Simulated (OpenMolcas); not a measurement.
# HS (SMILES [SH]): levels of theory compared

We compute a comparison of 3 runs (UM06-2X/pcseg-0, UPBE0/pcseg-0, ROMP2/pcseg-0) of HS. 

The calculation is run with OpenMolcas 26.06.

**Experimental background.**

HS is a diatomic radical with a single S–H σ bond and an unpaired electron in a π orbital that is essentially a sulfur 3p lone-pair orbital. All values here are taken from reference works.

The ground-state bond length is 1.341 Å [9], in line with the usual equilibrium distance. The harmonic frequency of the same state is 2697.0 cm⁻¹ [9]; this is an older value, and later measurements run from about the same figure to some 15 cm⁻¹ above it. The bond dissociation energy D₀ is given as 3.53 eV [8], which is low against the usual value of about 3.6 eV. As a D₀, it is smaller than the well depth of a calculated potential curve by the zero-point energy, about 0.17 eV.

The bond is only weakly polar, with a dipole moment of 0.758 D [7].

Removing an electron from the π shell takes 10.4219 ± 0.0004 eV [4]. Adding one fills that shell and gives closed-shell HS⁻; the electron affinity is listed as 2.319 ± 0.01 eV [5] and as 2.314 eV [6], a difference that lies within the uncertainty of the first.

For the gas-phase enthalpy of formation, the values are 143.0 ± 0.8 kJ/mol at 298 K [3], 138.5 ± 8 kJ/mol at 298 K [2] and 145 ± 20 kJ/mol [1]. They span 6.5 kJ/mol and agree within their uncertainties, the first being much the most tightly bounded.

Sources

[1] a printed reference work, on thermochemical and electrochemical data tables
[2] a printed reference work, on heats of formation of free radicals
[3] a printed reference work, on enthalpies of formation of free radicals
[4] a printed reference work, on ionisation energies of gas-phase atoms and small molecules
[5] a printed reference work, on electron affinities from negative-ion charge transfer reactions
[6] a printed reference work, on electron affinities and ionization of atoms and molecules
[7] a printed reference work, on electric dipole moments of small molecules
[8] a printed reference work, on spectroscopic constants of diatomic molecules
[9] a printed reference work, on ab initio calculations of small molecule properties

This is context; the session makes no direct comparison.

## 1. The molecule

The species is HS (2 atoms), meant as a doublet with charge 0. As SMILES, `[SH]`. The S1–H2 distance was set to 2.018 Å, away from the relaxed value.

Bond lengths: S1–H2 2.018 Å.

## 2. A single-point energy at UM06-2X/pcseg-0 (run 1)

Input file calc.input:

```
* HS Kohn-Sham DFT

&GATEWAY
  BasLib=$CurrDir
  Coord
  2
  angstrom
  S        1.149151      -0.375630       0.590936
  H       -0.574560       0.187810      -0.295460
  Basis=pcseg-0
  Group=NoSym

&SEWARD
  GridInput
  Grid=UltraFine
  End of Grid

&SCF
  UHF
  Spin=2
  KSDFT=M062X
  Thresholds=1e-10 1e-07 1e-07 1e-05
  PrOrbitals=1 1
```

The basis set pcseg-0 is read from a file made from the Basis Set Exchange's data (not shown).

Launch:

```sh
$ export MOLCAS_MEM=1860
$ pymolcas calc.input > calc.log
```

What it wrote:

```text
--- Start Module: gateway ---
[...]
--- Stop Module: gateway /rc=_RC_ALL_IS_WELL_ ---
--- Start Module: seward ---
[...]
      Basis functions           15
--- Stop Module: seward /rc=_RC_ALL_IS_WELL_ ---
--- Start Module: scf ---
[...]
       Convergence after  38 Iterations
[...]
::    Total KS-DFT energy                            -398.1742613459
[...]
      Total spin, S                                     0.5366745730
[...]
      Total electronic charge=   17.000000
      Total            charge=   -0.000000
[...]
      Dipole Moment (debye):
      Origin of the operator (angstrom)=    1.0965   -0.3584    0.5638
                   X= -7.5457E-01               Y=  2.4665E-01               Z= -3.8803E-01           Total=  8.8361E-01
      Quadrupole Moment (debye*angstrom):
[...]
--- Stop Module: scf /rc=_RC_ALL_IS_WELL_ ---
[...]
```

Wall time 9.6 s (1 thread of Arm Neoverse V1, shared host); peak memory 0.37 GiB.

## 3. The energy at UPBE0/pcseg-0 (run 2)

Input file calc.input:

```
* HS Kohn-Sham DFT
&GATEWAY
BasLib=$CurrDir
Coord
2
angstrom
S        1.149151      -0.375630       0.590936
H       -0.574560       0.187810      -0.295460
Basis=pcseg-0
Group=NoSym
&SEWARD
GridInput
Grid=UltraFine
End of Grid
&SCF
UHF
Spin=2
KSDFT=PBE0
Thresholds=1e-10 1e-07 1e-07 1e-05
PrOrbitals=1 1
```

The basis set pcseg-0 is read from a file made from the Basis Set Exchange's data (not shown).

Launch:

```sh
$ export MOLCAS_MEM=1860
$ pymolcas calc.input > calc.log
```

What it wrote:

```text
--- Start Module: gateway ---
[...]
--- Stop Module: gateway /rc=_RC_ALL_IS_WELL_ ---
--- Start Module: seward ---
[...]
      Basis functions           15
--- Stop Module: seward /rc=_RC_ALL_IS_WELL_ ---
--- Start Module: scf ---
[...]
       Convergence after  13 Iterations
[...]
::    Total KS-DFT energy                            -398.0506799747
[...]
      Total spin, S                                     0.5341753268
[...]
      Total electronic charge=   17.000000
      Total            charge=   -0.000000
[...]
      Dipole Moment (debye):
      Origin of the operator (angstrom)=    1.0965   -0.3584    0.5638
                   X= -7.6726E-01               Y=  2.5080E-01               Z= -3.9455E-01           Total=  8.9847E-01
      Quadrupole Moment (debye*angstrom):
[...]
--- Stop Module: scf /rc=_RC_ALL_IS_WELL_ ---
[...]
```

It took 3.6 s on 1 thread of Arm Neoverse V1, shared host; peak memory 0.37 GiB.

## 4. The energy at ROMP2/pcseg-0 (run 3)

Input file calc.input:

```
&gateway
 baslib = $CurrDir
 coord
 2
 angstrom
 S        1.149151      -0.375630       0.590936
 H       -0.574560       0.187810      -0.295460
 basis = pcseg-0
 group = NoSym

&seward

&scf
 uhf
 spin = 2
 thresholds = 1e-10 1e-07 1e-07 1e-05
 prorbitals = 1 1

&rasscf
 fileorb = $Project.UnaOrb
 spin = 2
 nactel = 1 0 0
 inactive = 8
 ras2 = 1
 outorbitals = Canonical
 orblisting = Nothing

&caspt2
 ipea = 0.0
 frozen = 5
```

The basis set pcseg-0 is read from a file made from the Basis Set Exchange's data (not shown).

Launch:

```sh
$ export MOLCAS_MEM=1860
$ pymolcas calc.input > calc.log
```

What it wrote:

```text
--- Start Module: gateway ---
[...]
--- Stop Module: gateway /rc=_RC_ALL_IS_WELL_ ---
[...]
      Basis functions           15
[...]
       Convergence after  51 Iterations
[...]
::    Total SCF energy                               -397.5018243821
[...]
      Total spin, S                                     0.6996815326
[...]
--- Start Module: rasscf ---
[...]
      Number of active orbitals                  1
[...]
      Spin quantum number                      0.5
[...]
      Active orbitals                            1
[...]
      Number of CSFs                             1
[...]
      Number of root(s) required                 1
[...]
      Convergence after  9 iterations
[...]
      printout of CI-coefficients larger than  0.05 for root  1
      energy=    -397.497719
      conf/sym  1     Coeff  Weight
             1  u   1.00000 1.00000
      Natural orbitals and occupation numbers for root  1
      sym 1:   1.000000
      ************************************************************************************************************************
      *                                                    Final results                                                     *
[...]
::    RASSCF root number  1 Total energy:   -397.49771926
[...]
      Total electronic charge=   17.000000
      Total            charge=   -0.000000
[...]
      Dipole Moment (debye):
      Origin of the operator (angstrom)=    1.0965   -0.3584    0.5638
                   X= -6.9358E-01               Y=  2.2671E-01               Z= -3.5666E-01           Total=  8.1219E-01
      Quadrupole Moment (debye*angstrom):
[...]
--- Stop Module: rasscf /rc=_RC_ALL_IS_WELL_ ---
--- Start Module: caspt2 ---
[...]
 ###    WARNING: User changed nr of frozen orbitals.                         ###
 ###############################################################################
[...]
      E2 (Variational):          -0.0542866117
      Total energy:            -397.5520058701
[...]
      Reference weight:           0.96470
[...]
::    CASPT2 Root  1     Total energy:   -397.55200587
[...]
--- Stop Module: caspt2 /rc=_RC_ALL_IS_WELL_ ---
[...]
```

It took 3.3 s on 1 thread of Arm Neoverse V1, shared host; peak memory 0.37 GiB.

## 5. The series

```csv
run,level,integration grid,frozen core orbitals,energy (Eh),dipole moment (D),HOMO energy (eV),LUMO energy (eV),wall time
1,UM06-2X/pcseg-0,UltraFine,–,-398.174261,0.88,-8.32,-3.25,9.6 s
2,UPBE0/pcseg-0,UltraFine,–,-398.050680,0.90,-7.16,-4.36,3.6 s
3,ROMP2/pcseg-0,–,5,-397.552006,–,–,–,3.3 s
```

## 6. What came out

| quantity | value |
| --- | --- |
| run 3: total energy | -397.55201 Eh |

In words: Totals of different functionals can't be ranked against each other. All runs together took 17 s, the longest 9.6 s.
